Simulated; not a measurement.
# ZnNi: element swaps in one structure

Method: DFT PBEsol, scalar-relativistic, plane waves, PAW.

## 1. The structure to begin with

It takes space group P4/mmm (No. 123, tetragonal). The conventional cell has a = 2.669 Å, b = 2.669 Å, c = 3.221 Å, α = 90.00°, β = 90.00°, γ = 90.00°. Around Zn (site symmetry 4/mmm) lie 8 Ni at 2.48 Å and 4 Zn at 2.67 Å. Ni (site symmetry 4/mmm) has 8 Zn at 2.48 Å and 4 Ni at 2.67 Å as nearest neighbours.

As a file:

```cif
data_structure
_symmetry_space_group_name_H-M 'P 1'
_symmetry_Int_Tables_number 1
_cell_length_a 2.6685
_cell_length_b 2.6685
_cell_length_c 3.2208
_cell_angle_alpha 90.000
_cell_angle_beta 90.000
_cell_angle_gamma 90.000
_cell_volume 22.94
loop_
_atom_site_label
_atom_site_type_symbol
_atom_site_fract_x
_atom_site_fract_y
_atom_site_fract_z
_atom_site_occupancy
Zn1 Zn 0.50000 0.50000 0.50000 1
Ni1 Ni 0.00000 0.00000 0.00000 1
```

This cell was relaxed beforehand with the same method: volume 11.47 Å³/atom, gap on the mesh none (metal).

## 2. Swap Zn → Hg

The start of NiHg: fractional positions of relaxed ZnNi, cell scaled by 1.027 to suit the new radii. Atoms that may carry a moment start with parallel spins.

## 3. Quick check of gap, pressure and forces (NiHg)

The input, input.yaml:

```yaml
crystal:
  lattice:
    - [2.7403941806, 0.0, 0.0]
    - [0.0, 2.7403941806, 0.0]
    - [0.0, 0.0, 3.3075339992]
  atoms:
    - { symbol: Hg, position: [0.5, 0.5, 0.5] }
    - { symbol: Ni, position: [0.0, 0.0, 0.0], spin: 2.0 }
basis:
  ecutwfc: 420
kpoints:
  mp_grid: { grid: [6, 6, 6] }
hamiltonian:
  xc: pbesol
scf:
  occupations: { method: gaussian, width: 0.1 }
  lower_state_search: "off"
output:
  forces: true
  stress: true
  eigenvalues: true
  populations: true
magnetization:
  spin_polarized: true
```

What time and memory should one allow on 1 thread of an Arm CPU, shared host?

About 7 s, with a peak of 0.31 GiB.
